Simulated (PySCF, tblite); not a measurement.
# C₃H₄: fragmentation of the cation, part 2 of 4

tblite 0.8.0 and PySCF 2.14.0. Atoms count from 0. The steps go on from the part before.

## 13. Single point (C3H4+ (doublet), [CH2][C+]=C): wB97X-D3(BJ)/def2-TZVP

Geometry: PBE0-D3(BJ)/def2-SVP.

What the job is given:

```
{"job": {"kind": "sp", "xc": "wB97X", "basis": "def2-TZVP", "d3": "d3bj", "grid": 2}, "charge": 1, "multiplicity": 2}
C      1.319810     0.015112    -0.015908
C      0.001500     0.002256    -0.014725
C     -1.316804    -0.010532    -0.013499
H      1.889717    -0.386408    -0.870741
H      1.883263     0.427666     0.837947
H     -1.887963     0.362125    -0.880473
H     -1.879017    -0.394153     0.854539
```

The program printed:

```text
final grid: 55112 points
cycle   1  E = -116.3922633959  dE = -2.812e-02  |g| = 1.349e-01  |ddm| = 2.691e-01
cycle   2  E = -116.3977701735  dE = -5.507e-03  |g| = 8.716e-02  |ddm| = 1.509e-01
cycle   3  E = -116.4015775489  dE = -3.807e-03  |g| = 1.644e-02  |ddm| = 6.299e-02
cycle   4  E = -116.4017541536  dE = -1.766e-04  |g| = 5.411e-03  |ddm| = 1.129e-02
cycle   5  E = -116.4018387001  dE = -8.455e-05  |g| = 1.969e-03  |ddm| = 1.205e-02
cycle   6  E = -116.4018537195  dE = -1.502e-05  |g| = 8.132e-04  |ddm| = 5.510e-03
cycle   7  E = -116.4018565373  dE = -2.818e-06  |g| = 3.482e-04  |ddm| = 2.498e-03
cycle   8  E = -116.4018571245  dE = -5.872e-07  |g| = 1.008e-04  |ddm| = 1.316e-03
cycle   9  E = -116.4018571796  dE = -5.510e-08  |g| = 2.123e-05  |ddm| = 4.431e-04
cycle  10  E = -116.4018571814  dE = -1.793e-09  |g| = 5.068e-06  |ddm| = 8.443e-05
converged SCF energy = -116.4018571814
```

Run time: 3.3 s. Hardware: 1 thread of Intel Xeon 6975P-C, shared host.

## 14. Relaxing the molecule with GFN2-xTB

This step treats C3H3+, `[CH+]=C=C`.

What the job is given:

```
{"job": {"kind": "relax", "xc": "GFN2-xTB", "basis": "xTB"}, "charge": 1, "multiplicity": 1}
C      1.324800     0.006700    -0.013800
C     -0.009800     0.009800    -0.030400
C     -1.289200    -0.018200    -0.003000
H      1.867300     0.700800     0.627200
H     -1.883100     0.637200    -0.662500
H     -1.877600    -0.674200     0.653900
```

The program printed:

```text
step      E/eV     max force
  0    -197.83089    8.136
  1    -197.55718   16.882
  2    -198.41636    3.554
  3    -198.55929    2.137
  4    -198.79292    1.912
  5    -198.92043    1.202
  6    -198.94604    0.602
  7    -198.95698    0.585
  8    -198.98091    0.857
  9    -199.01285    1.272
 10    -199.05584    1.394
 11    -199.08704    0.651
 12    -199.10693    0.351
 13    -199.11167    0.504
 14    -199.11480    0.127
 15    -199.11595    0.132
 16    -199.11740    0.160
 17    -199.11793    0.119
 18    -199.11823    0.052
 19    -199.11840    0.048
 20    -199.11852    0.066
 21    -199.11858    0.047
 22    -199.11861    0.016
 23    -199.11862    0.005
```

Step by step: (the energy doesn't fall at every step)

```tsv
step	energy from step 0 (eV)	largest force (eV/Å)
0	0.0000	8.1364
1	0.2737	16.8820
2	-0.5855	3.5536
3	-0.7284	2.1366
4	-0.9620	1.9117
5	-1.0895	1.2024
6	-1.1151	0.6022
7	-1.1261	0.5853
8	-1.1500	0.8574
9	-1.1820	1.2715
10	-1.2249	1.3935
11	-1.2561	0.6512
12	-1.2760	0.3509
13	-1.2808	0.5036
14	-1.2839	0.1267
15	-1.2851	0.1321
16	-1.2865	0.1597
17	-1.2870	0.1187
18	-1.2873	0.0524
19	-1.2875	0.0478
20	-1.2876	0.0660
21	-1.2877	0.0471
22	-1.2877	0.0159
23	-1.2877	0.0046
```

Close pairs (by a distance rule), those that changed most:

```tsv
bond	before (Å)	after (Å)	change (Å)
C0–C1	1.335	1.231	-0.104
C1–C2	1.280	1.336	+0.056
C0–H3	1.089	1.066	-0.024
C2–H4	1.103	1.090	-0.013
C2–H5	1.099	1.090	-0.009
```

The end geometry stands in the next job.

## 15. Vibrational analysis with GFN2-xTB

What the job is given:

```
{"job": {"kind": "ir", "xc": "GFN2-xTB", "basis": "xTB"}, "charge": 1, "multiplicity": 1}
C      1.162373     0.312413     0.267596
C     -0.048910     0.146112     0.126653
C     -1.363454    -0.033571    -0.028159
H      2.211508     0.454266     0.390870
H     -1.926523     0.550440    -0.756146
H     -1.902679    -0.767577     0.570591
```

The program printed:

```text
mode    cm-1     km/mol
  1     319.8     32.93
  2     321.7      6.07
  3     623.1     97.92
  4     707.6     13.04
  5     902.0      2.12
  6     926.8     24.69
  7    1148.3     29.89
  8    1306.7     30.18
  9    2100.2    155.54
 10    2968.7    124.65
 11    2988.3    102.37
 12    3205.5    236.01
ZPE 104.786  H(298)-E 117.803  G(298)-E 43.857 kJ/mol  S 248.02 J/(mol K)
```

The strongest bands and the atoms that carry them (share of the mass-weighted mode):

```tsv
cm⁻¹	km/mol	atoms
320	32.9	C1 60 %, H3 16 %
623	97.9	H3 82 %, C0 13 %
1148	29.9	H4 28 %, H5 28 %, C0 21 %, C2 17 %
1307	30.2	C2 44 %, H5 21 %, H4 21 %, C0 11 %
2100	155.5	C1 64 %, C0 25 %
2969	124.7	H4 48 %, H5 47 %
2988	102.4	H5 45 %, H4 44 %, C2 10 %
3206	236.0	H3 87 %, C0 13 %
```

## 16. Relaxing the molecule at PBE0-D3(BJ)/def2-SVP

This step treats C3H3+, `[CH+]=C=C`.

Settings changed since step 15:

```diff
@@ -1,2 +1,2 @@
-{"job": {"kind": "ir", "xc": "GFN2-xTB", "basis": "xTB"}, "charge": 1, "multiplicity": 1}
+{"job": {"xc": "PBE0", "basis": "def2-SVP", "d3": "d3bj", "grid": 1, "kind": "geom"}, "charge": 1, "multiplicity": 1}
 C      1.162373     0.312413     0.267596
```

The program printed:

```text
step   0  E = -115.44967211  max force = 0.016376
step   1  E = -115.45036105  max force = 0.003924
step   2  E = -115.45037217  max force = 0.000084
optimisation converged
```

Run time: 1.8 s. Hardware: 1 thread of Intel Xeon 6975P-C, shared host.

Along the way:

```tsv
step	energy from step 0 (eV)	largest force component (eV/Å)
0	0.0000	0.8421
1	-0.0187	0.2018
2	-0.0190	0.0043
```

Close pairs (by a distance rule), those that changed most:

```tsv
bond	before (Å)	after (Å)	change (Å)
C0–H3	1.066	1.087	+0.021
C1–C2	1.336	1.348	+0.012
C2–H5	1.090	1.102	+0.012
C2–H4	1.090	1.102	+0.012
C0–C1	1.231	1.235	+0.005
```

The end geometry stands in the next job.

```tsv
at the end point	value
point group (found at 0.08 Å tolerance)	C2v
rotational constants (GHz, main isotopes)	279.2, 9.591, 9.273
```

## 17. Harmonic vibrations (C3H3+): PBE0-D3(BJ)/def2-SVP

What the job is given:

```
{"job": {"xc": "PBE0", "basis": "def2-SVP", "d3": "d3bj", "grid": 2, "kind": "hessian"}, "charge": 1, "multiplicity": 1}
C      1.168094     0.311531     0.270206
C     -0.047698     0.146475     0.126422
C     -1.374277    -0.033912    -0.030377
H      2.238181     0.457023     0.396553
H     -1.938380     0.558739    -0.767866
H     -1.915464    -0.776857     0.576675
```

The program printed:

```text
coarse grid: 5120 points
cycle   1  E = -115.4125903496  dE =  5.542e-01  |g| = 2.409e-01  |ddm| = 2.622e+00
cycle   2  E = -115.3983952626  dE =  1.420e-02  |g| = 3.446e-01  |ddm| = 5.621e-01
cycle   3  E = -115.4271717797  dE = -2.878e-02  |g| = 1.093e-01  |ddm| = 3.224e-01
cycle   4  E = -115.4301368016  dE = -2.965e-03  |g| = 5.247e-02  |ddm| = 1.204e-01
cycle   5  E = -115.4308573679  dE = -7.206e-04  |g| = 8.991e-03  |ddm| = 4.250e-02
cycle   6  E = -115.4308813363  dE = -2.397e-05  |g| = 9.361e-04  |ddm| = 9.508e-03
cycle   7  E = -115.4308816529  dE = -3.165e-07  |g| = 1.243e-04  |ddm| = 1.453e-03
final grid: 49744 points
cycle   8  E = -115.4503728771  dE = -9.766e-06  |g| = 2.671e-03  |ddm| = 1.253e-02
cycle   9  E = -115.4503740001  dE = -1.123e-06  |g| = 1.955e-03  |ddm| = 5.224e-03
cycle  10  E = -115.4503749998  dE = -9.997e-07  |g| = 5.359e-04  |ddm| = 2.139e-03
cycle  11  E = -115.4503750860  dE = -8.620e-08  |g| = 1.135e-04  |ddm| = 4.840e-04
cycle  12  E = -115.4503750894  dE = -3.418e-09  |g| = 4.042e-05  |ddm| = 9.589e-05
cycle  13  E = -115.4503750898  dE = -4.042e-10  |g| = 6.302e-06  |ddm| = 3.307e-05
cycle  14  E = -115.4503750898  dE = -1.816e-11  |g| = 1.376e-06  |ddm| = 1.001e-05
converged SCF energy = -115.4503750898

mode    cm-1
  1     286.5
  2     325.0
  3     653.6
  4     912.3
  5    1003.0
  6    1107.7
  7    1159.0
  8    1444.4
  9    2157.0
 10    3120.9
 11    3237.4
 12    3378.9
ZPE 112.364  H(298)-E 125.163  G(298)-E 51.358 kJ/mol  S 247.54 J/(mol K)
```

It took 15 s on 1 thread of Intel Xeon 6975P-C, shared host; peak memory 0.77 GiB.

Zero-point energy 112.36 kJ/mol (xTB gave 104.79).

## 18. Single point (C₃H₃+): wB97X-D3(BJ)/def2-TZVP

Geometry: PBE0-D3(BJ)/def2-SVP.

What the job is given:

```
{"job": {"kind": "sp", "xc": "wB97X", "basis": "def2-TZVP", "d3": "d3bj", "grid": 2}, "charge": 1, "multiplicity": 1}
C      1.168094     0.311531     0.270206
C     -0.047698     0.146475     0.126422
C     -1.374277    -0.033912    -0.030377
H      2.238181     0.457023     0.396553
H     -1.938380     0.558739    -0.767866
H     -1.915464    -0.776857     0.576675
```

The program printed:

```text
coarse grid: 5120 points
cycle   1  E = -115.7390896289  dE =  6.458e-01  |g| = 3.463e-01  |ddm| = 2.026e+00
cycle   2  E = -115.7686069048  dE = -2.952e-02  |g| = 2.341e-01  |ddm| = 4.963e-01
cycle   3  E = -115.7799122387  dE = -1.131e-02  |g| = 6.863e-02  |ddm| = 1.754e-01
cycle   4  E = -115.7809878763  dE = -1.076e-03  |g| = 3.230e-02  |ddm| = 8.575e-02
cycle   5  E = -115.7812605497  dE = -2.727e-04  |g| = 9.340e-03  |ddm| = 3.939e-02
cycle   6  E = -115.7812874428  dE = -2.689e-05  |g| = 2.171e-03  |ddm| = 1.116e-02
cycle   7  E = -115.7812930035  dE = -5.561e-06  |g| = 8.984e-04  |ddm| = 5.013e-03
final grid: 49744 points
cycle   8  E = -115.7726813354  dE = -1.768e-05  |g| = 1.563e-03  |ddm| = 5.632e-02
cycle   9  E = -115.7726821874  dE = -8.520e-07  |g| = 1.099e-03  |ddm| = 2.929e-03
cycle  10  E = -115.7726825043  dE = -3.169e-07  |g| = 3.112e-04  |ddm| = 7.521e-04
cycle  11  E = -115.7726826050  dE = -1.007e-07  |g| = 2.574e-04  |ddm| = 5.320e-04
cycle  12  E = -115.7726826414  dE = -3.637e-08  |g| = 1.068e-04  |ddm| = 2.888e-04
cycle  13  E = -115.7726826514  dE = -1.001e-08  |g| = 3.530e-05  |ddm| = 1.778e-04
cycle  14  E = -115.7726826524  dE = -1.050e-09  |g| = 4.506e-06  |ddm| = 7.164e-05
converged SCF energy = -115.7726826524
```

It took 1.6 s on 1 thread of Intel Xeon 6975P-C, shared host.

## 19. Relaxing the molecule with GFN2-xTB

This step treats C3H2+ (doublet), labelled `C#C[CH+]` (the label fixes atoms and charge, not where charge and spin sit).

What the job is given:

```
{"job": {"kind": "relax", "xc": "GFN2-xTB", "basis": "xTB"}, "charge": 1, "multiplicity": 2}
C      1.277100    -0.000000    -0.020800
C      0.022600     0.013100    -0.044800
C     -1.288800    -0.015300    -0.009600
H      2.313100     0.124900    -0.016200
H     -1.849400    -0.676300     0.680600
```

The program printed:

```text
step      E/eV     max force
  0    -182.31374    2.151
  1    -182.39424    1.319
  2    -182.44623    1.731
  3    -182.51926    2.155
  4    -182.73044    0.941
  5    -182.62346    2.406
  6    -182.78722    0.378
  7    -182.79735    0.407
  8    -182.81240    0.530
  9    -182.82476    0.440
 10    -182.85232    0.442
 11    -182.86499    0.382
 12    -182.87731    0.376
 13    -182.88412    0.376
 14    -182.89093    0.313
 15    -182.89805    0.305
 16    -182.90152    0.217
 17    -182.90267    0.106
 18    -182.90325    0.082
 19    -182.90343    0.055
 20    -182.90353    0.048
 21    -182.90370    0.038
 22    -182.90375    0.015
 23    -182.90375    0.004
```

The steps of the relaxation: (the energy doesn't fall at every step)

```tsv
step	energy from step 0 (eV)	largest force (eV/Å)
0	0.0000	2.1513
1	-0.0805	1.3187
2	-0.1325	1.7310
3	-0.2055	2.1550
4	-0.4167	0.9406
5	-0.3097	2.4059
6	-0.4735	0.3778
7	-0.4836	0.4071
8	-0.4987	0.5298
9	-0.5110	0.4398
10	-0.5386	0.4423
11	-0.5513	0.3823
12	-0.5636	0.3756
13	-0.5704	0.3760
14	-0.5772	0.3126
15	-0.5843	0.3055
16	-0.5878	0.2173
17	-0.5889	0.1061
18	-0.5895	0.0816
19	-0.5897	0.0547
20	-0.5898	0.0484
21	-0.5900	0.0381
22	-0.5900	0.0150
23	-0.5900	0.0044
```

Distances of close pairs at the start and the end, largest changes first:

```tsv
bond	before (Å)	after (Å)	change (Å)
C1–C2	1.312	1.264	-0.048
C2–H4	1.108	1.070	-0.038
C0–H3	1.044	1.071	+0.027
C0–C1	1.255	1.264	+0.009
```

The final coordinates are the input of the step that follows.

## 20. Harmonic vibrations with GFN2-xTB

What the job is given:

```
{"job": {"kind": "ir", "xc": "GFN2-xTB", "basis": "xTB"}, "charge": 1, "multiplicity": 2}
C      1.334262     0.075940    -0.045779
C      0.094883    -0.110161     0.118395
C     -1.144439    -0.296695     0.282277
H      2.384079     0.233061    -0.184743
H     -2.194116    -0.455770     0.418985
```

The program printed:

```text
mode    cm-1     km/mol
  1     352.9     23.87
  2     352.9     23.86
  3     548.7     76.46
  4     548.8     76.47
  5     616.4      0.00
  6     616.5      0.00
  7    1335.0      0.00
  8    1967.4    248.02
  9    3130.9    607.74
 10    3148.5      1.02
ZPE 75.472  H(298)-E 87.850  G(298)-E 18.168 kJ/mol  S 233.71 J/(mol K)
```

Which atoms move in the most intense modes:

```tsv
cm⁻¹	km/mol	atoms
353	23.9	C1 62 %, H4 10 %
353	23.9	C1 62 %
549	76.5	H4 38 %, H3 37 %
549	76.5	H4 38 %, H3 37 %
1967	248.0	C1 68 %, C2 13 %, C0 13 %
3131	607.7	H3 48 %, H4 40 %
3148	1.0	H4 48 %, H3 41 %
```

## 21. Geometry optimisation at PBE0-D3(BJ)/def2-SVP

This step treats C₃H₂+ (doublet), labelled `C#C[CH+]` (the label fixes atoms and charge, not where charge and spin sit).

What the job is given:

```
{"job": {"xc": "PBE0", "basis": "def2-SVP", "d3": "d3bj", "grid": 1, "kind": "geom"}, "charge": 1, "multiplicity": 2}
C      1.334262     0.075940    -0.045779
C      0.094883    -0.110161     0.118395
C     -1.144439    -0.296695     0.282277
H      2.384079     0.233061    -0.184743
H     -2.194116    -0.455770     0.418985
```

The program printed:

```text
step   0  E = -114.77736522  max force = 0.014081
step   1  E = -114.77796821  max force = 0.002922
step   2  E = -114.77798236  max force = 0.000103
optimisation converged
```

It took 2 s on 1 thread of Intel Xeon 6975P-C, shared host.

Relaxation path:

```tsv
step	energy from step 0 (eV)	largest force component (eV/Å)
0	0.0000	0.7241
1	-0.0164	0.1503
2	-0.0168	0.0053
```

Close pairs (by a distance rule), those that changed most:

```tsv
bond	before (Å)	after (Å)	change (Å)
C2–H4	1.070	1.089	+0.019
C0–H3	1.071	1.089	+0.019
C1–C2	1.264	1.270	+0.006
C0–C1	1.264	1.270	+0.006
```

The end geometry stands in the next job.

```tsv
at the end point	value
point group (found at 0.08 Å tolerance)	Dinfh
rotational constants (GHz, main isotopes)	10.118, 10.118
⟨S²⟩	0.782
```

## 22. Harmonic vibrations (C3H2+ (doublet), C#C[CH+]): PBE0-D3(BJ)/def2-SVP

What the job is given:

```
{"job": {"xc": "PBE0", "basis": "def2-SVP", "d3": "d3bj", "grid": 2, "kind": "hessian"}, "charge": 1, "multiplicity": 2}
C      1.341129     0.074066    -0.045292
C      0.095051    -0.110700     0.118153
C     -1.151021    -0.295233     0.281913
H      2.409732     0.232828    -0.185526
H     -2.219629    -0.455045     0.420943
```

The program printed:

```text
coarse grid: 4504 points
cycle   1  E = -114.7307229092  dE =  6.297e-01  |g| = 1.939e-01  |ddm| = 1.826e+00
cycle   2  E = -114.7352578573  dE = -4.535e-03  |g| = 2.078e-01  |ddm| = 4.053e-01
cycle   3  E = -114.7562915973  dE = -2.103e-02  |g| = 4.269e-02  |ddm| = 2.139e-01
cycle   4  E = -114.7574731314  dE = -1.182e-03  |g| = 1.209e-02  |ddm| = 5.720e-02
cycle   5  E = -114.7576977065  dE = -2.246e-04  |g| = 3.999e-03  |ddm| = 2.414e-02
cycle   6  E = -114.7577365343  dE = -3.883e-05  |g| = 8.849e-04  |ddm| = 1.321e-02
cycle   7  E = -114.7577381094  dE = -1.575e-06  |g| = 3.339e-04  |ddm| = 2.851e-03
final grid: 44368 points
cycle   8  E = -114.7779819786  dE = -8.489e-06  |g| = 1.557e-03  |ddm| = 8.832e-03
cycle   9  E = -114.7779800705  dE =  1.908e-06  |g| = 2.369e-03  |ddm| = 3.723e-03
cycle  10  E = -114.7779829147  dE = -2.844e-06  |g| = 1.021e-03  |ddm| = 2.430e-03
cycle  11  E = -114.7779835576  dE = -6.428e-07  |g| = 1.231e-04  |ddm| = 8.539e-04
cycle  12  E = -114.7779835652  dE = -7.612e-09  |g| = 3.110e-05  |ddm| = 1.211e-04
cycle  13  E = -114.7779835661  dE = -9.065e-10  |g| = 6.762e-06  |ddm| = 4.164e-05
cycle  14  E = -114.7779835662  dE = -1.192e-10  |g| = 1.485e-06  |ddm| = 2.177e-05
cycle  15  E = -114.7779835662  dE = -6.395e-12  |g| = 3.182e-07  |ddm| = 5.367e-06
converged SCF energy = -114.7779835662

mode    cm-1
  1     147.1
  2     287.6
  3     301.4
  4     387.4
  5     890.2
  6     902.6
  7    1322.3
  8    1941.8
  9    3342.2
 10    3346.5
ZPE 76.975  H(298)-E 90.757  G(298)-E 17.779 kJ/mol  S 244.77 J/(mol K)
```

It took 22 s on 1 thread of Intel Xeon 6975P-C, shared host; peak memory 0.77 GiB.

Zero-point energy 76.97 kJ/mol (xTB gave 75.47).

## 23. Single point (C₃H₂+ (doublet), C#C[CH+]): wB97X-D3(BJ)/def2-TZVP

Geometry: PBE0-D3(BJ)/def2-SVP.

What the job is given:

```
{"job": {"kind": "sp", "xc": "wB97X", "basis": "def2-TZVP", "d3": "d3bj", "grid": 2}, "charge": 1, "multiplicity": 2}
C      1.341129     0.074066    -0.045292
C      0.095051    -0.110700     0.118153
C     -1.151021    -0.295233     0.281913
H      2.409732     0.232828    -0.185526
H     -2.219629    -0.455045     0.420943
```

The program printed:

```text
coarse grid: 4504 points
cycle   1  E = -115.0507653819  dE =  6.968e-01  |g| = 2.459e-01  |ddm| = 1.749e+00
cycle   2  E = -115.0902111352  dE = -3.945e-02  |g| = 1.250e-01  |ddm| = 3.596e-01
cycle   3  E = -115.0969817517  dE = -6.771e-03  |g| = 3.908e-02  |ddm| = 1.494e-01
cycle   4  E = -115.0980185124  dE = -1.037e-03  |g| = 1.637e-02  |ddm| = 6.700e-02
cycle   5  E = -115.0983287905  dE = -3.103e-04  |g| = 5.898e-03  |ddm| = 3.213e-02
cycle   6  E = -115.0984162382  dE = -8.745e-05  |g| = 1.465e-03  |ddm| = 1.282e-02
cycle   7  E = -115.0984218199  dE = -5.582e-06  |g| = 2.957e-04  |ddm| = 4.946e-03
final grid: 44368 points
cycle   8  E = -115.0906336932  dE = -1.486e-05  |g| = 9.080e-04  |ddm| = 5.348e-02
cycle   9  E = -115.0906342714  dE = -5.782e-07  |g| = 4.154e-04  |ddm| = 2.008e-03
cycle  10  E = -115.0906344061  dE = -1.348e-07  |g| = 2.387e-04  |ddm| = 4.917e-04
cycle  11  E = -115.0906344710  dE = -6.490e-08  |g| = 9.707e-05  |ddm| = 2.898e-04
cycle  12  E = -115.0906344899  dE = -1.891e-08  |g| = 3.487e-05  |ddm| = 1.720e-04
cycle  13  E = -115.0906344925  dE = -2.600e-09  |g| = 1.654e-05  |ddm| = 8.340e-05
converged SCF energy = -115.0906344925
```

Run time: 2.4 s. Hardware: 1 thread of Intel Xeon 6975P-C, shared host.

## 24. Single point (H2): wB97X-D3(BJ)/def2-TZVP

Geometry: PBE0-D3(BJ)/def2-SVP.

What the job is given:

```
{"job": {"kind": "sp", "xc": "wB97X", "basis": "def2-TZVP", "d3": "d3bj", "grid": 2}, "charge": 0, "multiplicity": 1}
H     -0.098584     0.061242    -0.000943
H      0.104098    -0.058706     0.722646
```

The program printed:

```text
coarse grid: 1240 points
cycle   1  E = -1.1805032862  dE = -2.818e-01  |g| = 1.106e-02  |ddm| = 4.644e-01
cycle   2  E = -1.1805514777  dE = -4.819e-05  |g| = 1.814e-03  |ddm| = 1.157e-02
cycle   3  E = -1.1805526506  dE = -1.173e-06  |g| = 1.683e-04  |ddm| = 2.370e-03
final grid: 10744 points
cycle   4  E = -1.1811916753  dE = -1.128e-06  |g| = 1.930e-04  |ddm| = 8.036e-04
cycle   5  E = -1.1811916828  dE = -7.470e-09  |g| = 2.360e-05  |ddm| = 7.328e-05
converged SCF energy = -1.1811916828
```

Run time: 0.05 s. Hardware: 1 thread of Intel Xeon 6975P-C, shared host.

## 25. Optimising the geometry with GFN2-xTB

This step treats C₃H₂+ (doublet), labelled `[C+]=C=C` (the label fixes atoms and charge, not where charge and spin sit).

What the job is given:

```
{"job": {"kind": "relax", "xc": "GFN2-xTB", "basis": "xTB"}, "charge": 1, "multiplicity": 2}
C      1.324800     0.006700    -0.013800
C     -0.009800     0.009800    -0.030400
C     -1.289200    -0.018200    -0.003000
H     -1.882400     0.655600    -0.694400
H     -1.869900    -0.676300     0.674000
```

The program printed:

```text
step      E/eV     max force
  0    -180.87031    4.316
  1    -181.26608    0.910
  2    -181.27997    0.330
  3    -181.28417    0.218
  4    -181.28539    0.174
  5    -181.28564    0.207
  6    -181.28616    0.084
  7    -181.28671    0.080
  8    -181.28693    0.063
  9    -181.28697    0.017
 10    -181.28698    0.007
```

Relaxation path:

```tsv
step	energy from step 0 (eV)	largest force (eV/Å)
0	0.0000	4.3160
1	-0.3958	0.9096
2	-0.4097	0.3300
3	-0.4139	0.2182
4	-0.4151	0.1742
5	-0.4153	0.2071
6	-0.4159	0.0842
7	-0.4164	0.0796
8	-0.4166	0.0635
9	-0.4167	0.0171
10	-0.4167	0.0073
```

Distances of close pairs at the start and the end, largest changes first:

```tsv
bond	before (Å)	after (Å)	change (Å)
C0–C1	1.335	1.228	-0.107
C1–C2	1.280	1.340	+0.060
C2–H3	1.133	1.095	-0.038
C2–H4	1.108	1.095	-0.014
```

The final coordinates are the input of the step that follows.

## 26. Infrared spectrum with GFN2-xTB

What the job is given:

```
{"job": {"kind": "ir", "xc": "GFN2-xTB", "basis": "xTB"}, "charge": 1, "multiplicity": 2}
C      1.260892     0.006084    -0.015489
C      0.033355     0.004474    -0.021784
C     -1.306250    -0.007674    -0.012840
H     -1.868284     0.647255    -0.686745
H     -1.846146    -0.672463     0.669232
```

The program printed:

```text
mode    cm-1     km/mol
  1     195.7      4.38
  2     280.4      7.65
  3     812.8     72.91
  4     907.4     41.80
  5    1128.5     41.58
  6    1283.8      9.64
  7    2120.8     58.38
  8    2910.8    167.97
  9    2933.4    195.27
ZPE 75.206  H(298)-E 88.206  G(298)-E 12.328 kJ/mol  S 254.50 J/(mol K)
```

Which atoms move in the most intense modes:

```tsv
cm⁻¹	km/mol	atoms
280	7.7	C1 66 %, C0 20 %
813	72.9	H3 38 %, H4 38 %, C2 17 %
907	41.8	H3 37 %, H4 37 %, C2 25 %
1128	41.6	H4 35 %, H3 34 %, C0 17 %
1284	9.6	C2 51 %, C0 16 %, H3 15 %, H4 15 %
2121	58.4	C1 61 %, C0 35 %
2911	168.0	H3 52 %, H4 44 %
2933	195.3	H4 49 %, H3 41 %, C2 10 %
```

(Continued in part 3 of 4.)
